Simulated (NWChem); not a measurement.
**HI (SMILES I): levels of theory compared**

Wanted: a comparison of 6 runs (wB97X/def2-TZVPPD, PBE0/def2-SVP, PBE/def2-TZVP, TPSSh/6-311G**, r2SCAN/def2-TZVPPD, CCSD/def2-TZVP) of HI. 

Program for the calculation: NWChem 7.3.0.

**Experimental background.**

Hydrogen iodide is a heteronuclear diatomic molecule, described here as a gas by values taken from reference works.

The equilibrium H–I distance from microwave spectroscopy is $1.6090$ Å [9]. Other compilations give $1.608$ Å for the vapour [8] and $1.61$ Å, the latter resting mainly on molecular spectroscopy [7].

Infrared spectroscopy of the vapour places the H–I stretch at $2230\ \mathrm{cm^{-1}}$ [8]. The harmonic stretching constant, from a compilation of 1950, is $2309.53\ \mathrm{cm^{-1}}$ [15]. These are different quantities: anharmonicity puts the observed transition about $80\ \mathrm{cm^{-1}}$ below the harmonic constant, and it is the latter that corresponds to a frequency obtained from the curvature of the potential at its minimum.

For dissociation into gaseous hydrogen and iodine atoms at $298$ K, compiled thermochemical data give $71.3\ \mathrm{kcal\,mol^{-1}}$ [1]. A bond enthalpy at the same temperature, compiled from spectroscopic or mass-spectrometric work, is $71.4 \pm 0.2\ \mathrm{kcal\,mol^{-1}}$ [2], and a further tabulated bond energy is $70.5\ \mathrm{kcal\,mol^{-1}}$ [3]. Relative to a static well depth computed without spin–orbit coupling, the dissociation enthalpy at $298$ K is lowered by roughly $7\ \mathrm{kcal\,mol^{-1}}$ through the spin–orbit stabilisation of the free iodine atom and by roughly $3\ \mathrm{kcal\,mol^{-1}}$ through zero-point motion, while thermal terms raise it by roughly $1\ \mathrm{kcal\,mol^{-1}}$.

The enthalpy of formation of the gas from the elements, with solid iodine as the reference state, is positive. Values at $298$ K are $25.94\ \mathrm{kJ\,mol^{-1}}$ [4] and $25.9\ \mathrm{kJ\,mol^{-1}}$ [5]; another compilation gives a standard value of $26.50 \pm 0.1\ \mathrm{kJ\,mol^{-1}}$ [6]. The difference of about $0.6\ \mathrm{kJ\,mol^{-1}}$ exceeds the uncertainty quoted with the last figure, which is the one to prefer; the two lower values are outdated.

The electric dipole moment is small, with listed magnitudes of $0.45$ D [10] and $0.44$ D [12]. A value in SI units, $1.47 \times 10^{-30}\ \mathrm{C\,m}$ [11], also corresponds to $0.44$ D.

The mean polarisability, expressed as a volume, is $5.45$ Å$^3$ in one compilation [11] and $5.40$ Å$^3$ in an older one [13]. Molar refraction gives $5.12$ Å$^3$ [14], an older value that is somewhat low.

In the deuterated molecule DI, the nuclear quadrupole coupling of $^{127}\mathrm{I}$ has an absolute value of $1823$ MHz [16].

Sources

[1] a printed reference work, on bond dissociation energies of gaseous molecules
[2] a printed reference work, on ionic radii and diatomic bond strengths tables
[3] a printed reference work, on bond properties of heteronuclear diatomic molecules
[4] a printed reference work, on standard thermodynamic data of elements and compounds
[5] a printed reference work, on standard enthalpies of formation of common compounds
[6] a printed reference work, on standard thermodynamic data of inorganic substances
[7] a printed reference work, on bond energies and bond lengths of simple molecules
[8] a printed reference work, on XH stretching frequencies of simple hydrides
[9] a printed reference work, on bond lengths and angles of gas-phase inorganic molecules
[10] a printed reference work, on molecular shape, bond polarity and dipole moments
[11] a printed reference work, on molecular dipole moments, polarizabilities and electron affinities
[12] a printed reference work, on bond lengths and dipole moments of small molecules
[13] a printed reference work, on heats of formation and intermolecular forces of molecules
[14] a printed reference work, on dipole moments and polarizabilities of small molecules
[15] a printed reference work, on vibrational spectra and constants of diatomic molecules
[16] a printed reference work, on nuclear quadrupole coupling in diatomic halides

The runs below aren't set against these values.

### 1 The structure to begin with

HI: 2 atoms, total charge 0, spin state singlet. As SMILES, `I`. The coordinates come from a PBE0-D4/def2-TZVP relaxation.

Bond lengths: I1–H2 1.610 Å.

### 2 Energy and forces at wB97X/def2-TZVPPD (core potential) (run 1)

Contents of job.xyz:

```xyz
2

I     -0.683900     0.245800    -0.346200
H      0.683900    -0.245800     0.346200
```

Contents of job.nw:

```
start job
memory stack 880 mb heap 220 mb global 1100 mb
charge 0

geometry units angstroms noautosym nocenter noautoz
  load format xyz job.xyz
end

basis spherical bse
  * library def2-TZVPPD
end

ecp bse
  I library def2-TZVPPD
end

dft
  xc wb97x
  mult 1
  grid xfine
  convergence energy 1e-08
  iterations 100
  mulliken
  print low
end

task dft gradient
```

Launch:

```
$ nwchem job.nw > job.out
```

The log of the run:

```text
[...]
 d= 0,ls=0.0,diis     1   -298.3364952840 -3.07D+02  6.10D-03  1.84D-01     3.0
[...]
 d= 0,ls=0.0,diis     8   -298.3546874005 -8.78D-09  7.81D-07  9.14D-09    20.5
         Total DFT energy =     -298.354687400494
      One electron energy =     -534.714779957857
           Coulomb energy =      250.757278207727
    Exchange-Corr. energy =      -22.614437410156
 Nuclear repulsion energy =        8.217251759792
[...]
      Total Density - Mulliken Population Analysis
     ---------------------------------------------
    Atom       Charge   Shell Charges
 -----------   ------   -------------------------------------------------------
    1 I   25    25.00   0.19 -0.78  1.62  0.99  1.14  0.76  0.02 -0.49  6.44  1.45  2.63  1.00  0.00  9.19  0.80  0.04 -0.00  0.00  0.01
    2 H    1     1.00   0.22  0.52  0.19  0.01  0.04  0.02  0.00
[...]
                         DFT ENERGY GRADIENTS
    atom               coordinates                        gradient
                 x          y          z           x          y          z
   1 I      -1.292384   0.464495  -0.654223   -0.001531   0.000550  -0.000775
   2 H       1.292384  -0.464495   0.654223    0.001531  -0.000550   0.000775
 Task  times  cpu:       28.0s     wall:       28.0s
 Total times  cpu:       28.0s     wall:       28.0s
```

Wall time 29 s (1 thread of Intel Xeon 6975P-C (Granite Rapids), shared host); peak memory 0.15 GiB.

### 3 Energy and forces at PBE0/def2-SVP (core potential) (run 2)

Contents of a.nw:

```
start a
title "HI"
memory total 2200 mb
charge 0
geometry noautosym nocenter noautoz
   I       -0.683900       0.245800      -0.346200
   H        0.683900      -0.245800       0.346200
end
basis spherical bse
   * library def2-SVP
end
ecp bse
   I library def2-SVP
end
dft
   xc pbe0
   mult 1
   grid xfine
   convergence energy 1e-08
   iterations 100
   mulliken
   noprint "final vectors analysis"
end
task dft gradient
```

Launch:

```
$ nwchem a.nw > a.out
```

The log of the run:

```text
[...]
          Wavefunction type:  closed shell.
          No. of atoms     :     2
          No. of electrons :    26
[...]
          Charge           :     0
          Spin multiplicity:     1
[...]
          AO basis - number of functions:    31
[...]
              XC Information
              --------------
                         PBE0 Method XC Functional
                     Hartree-Fock (Exact) Exchange  0.250
          PerdewBurkeErnzerhof Exchange Functional  0.750
            Perdew 1991 LDA Correlation Functional  1.000 local
           PerdewBurkeErnz. Correlation Functional  1.000 non-local
[...]
 d= 0,ls=0.0,diis     1   -298.2899567769 -3.07D+02  1.67D-02  8.93D-02     0.5
[...]
 d= 0,ls=0.0,diis     7   -298.3066936365 -3.37D-09  5.00D-07  9.39D-11     2.4
         Total DFT energy =     -298.306693636505
      One electron energy =     -534.845017639562
           Coulomb energy =      250.908865167112
    Exchange-Corr. energy =      -22.587792923847
 Nuclear repulsion energy =        8.217251759792
[...]
      Total Density - Mulliken Population Analysis
     ---------------------------------------------
    Atom       Charge   Shell Charges
 -----------   ------   -------------------------------------------------------
    1 I   25    25.09   0.22  1.83  1.33  0.58  3.12  2.93  2.62  2.44  9.80  0.23
    2 H    1     0.91   0.67  0.22  0.02
[...]
  wavefunction    = closed shell
                         DFT ENERGY GRADIENTS
    atom               coordinates                        gradient
                 x          y          z           x          y          z
   1 I      -1.292384   0.464495  -0.654223    0.002487  -0.000894   0.001259
   2 H       1.292384  -0.464495   0.654223   -0.002487   0.000894  -0.001259
[...]
```

Wall time 3.6 s (1 thread of Intel Xeon 6975P-C (Granite Rapids), shared host); peak memory 0.12 GiB.

Runs 3 to 5 aren't shown in full; the table further down has their settings and results.

### 4 A single-point energy at CCSD/def2-TZVP (core potential) (run 6)

Contents of mol.nw:

```
start mol
title "HI ccsd"
memory total 2200 mb
charge 0

geometry units angstroms noautosym nocenter noautoz
   I    -0.683900    0.245800   -0.346200
   H     0.683900   -0.245800    0.346200
end

basis spherical bse
   * library def2-TZVP
end

ecp bse
   I library def2-TZVP
end

scf
   thresh 1e-08
   maxiter 80
end

ccsd
   freeze core 4
   maxiter 60
end

task ccsd energy
```

Launch:

```
$ nwchem mol.nw > mol.out
```

The log of the run:

```text
[...]
  functions       =    56
[...]
  wavefunction    = RHF
[...]
         Total SCF energy =   -297.241999949845
      One-electron energy =   -534.500101442111
      Two-electron energy =    229.040849732474
 Nuclear repulsion energy =      8.217251759792
        Time for solution =      4.8s
[...]
 Total MP2 energy:           -297.744777602218562
[...]
             energy      energy      error      ampl     ampl      Block
                                                time     time      time
[...]
 Total CCSD energy:           -297.723353510992922
[...]
```

Run time: 17 s. Hardware: 1 thread of Intel Xeon 6975P-C (Granite Rapids), shared host; peak memory 0.12 GiB.

### 5 The series

```
run                                level  core potential      task   energy (Eh)  largest force (eV/Å)  wall time
  1   wB97X/def2-TZVPPD (core potential)     def2-TZVPPD  gradient   -298.354687                 0.093       29 s
  2       PBE0/def2-SVP (core potential)        def2-SVP  gradient   -298.306694                 0.151      3.6 s
  3       PBE/def2-TZVP (core potential)       def2-TZVP  gradient   -298.290824                 0.270      7.8 s
  4                       TPSSh/6-311G**               –  gradient  -6919.775787                 0.264        6 s
  5  r2SCAN/def2-TZVPPD (core potential)     def2-TZVPPD  gradient   -298.421083                 0.022       14 s
  6      CCSD/def2-TZVP (core potential)       def2-TZVP    energy   -297.723354                     –       17 s
```

### 6 Summary of results

| quantity | value |
| --- | --- |
| run 6: total energy | -297.72335 Eh |
| run 6: HOMO energy (Hartree–Fock orbitals) | -10.52 eV |
| run 6: LUMO energy (Hartree–Fock orbitals) | 2.38 eV |
| run 6: HOMO–LUMO gap (Hartree–Fock orbitals) | 12.90 eV |
| run 6: correlation energy (4 core orbitals frozen) | -481.4 mEh |

**Reading.** Over runs 2, 3, 4, 5 the dipole moment (its size) runs from 0.46 D (r2SCAN/def2-TZVPPD) to 0.77 D (TPSSh/6-311G**). The two ends differ in method and basis and core potential. Over runs 3, 4, 5 the HOMO–LUMO gap runs from 5.08 eV (PBE/def2-TZVP) to 6.15 eV (TPSSh/6-311G**). Totals of different functionals can't be ranked against each other. Some runs of one species differ in core potentials or relativity; totals across that change don't compare. In run 4 relativity is left out where basis or elements ask for it. All runs together took 77 s, the longest 29 s.
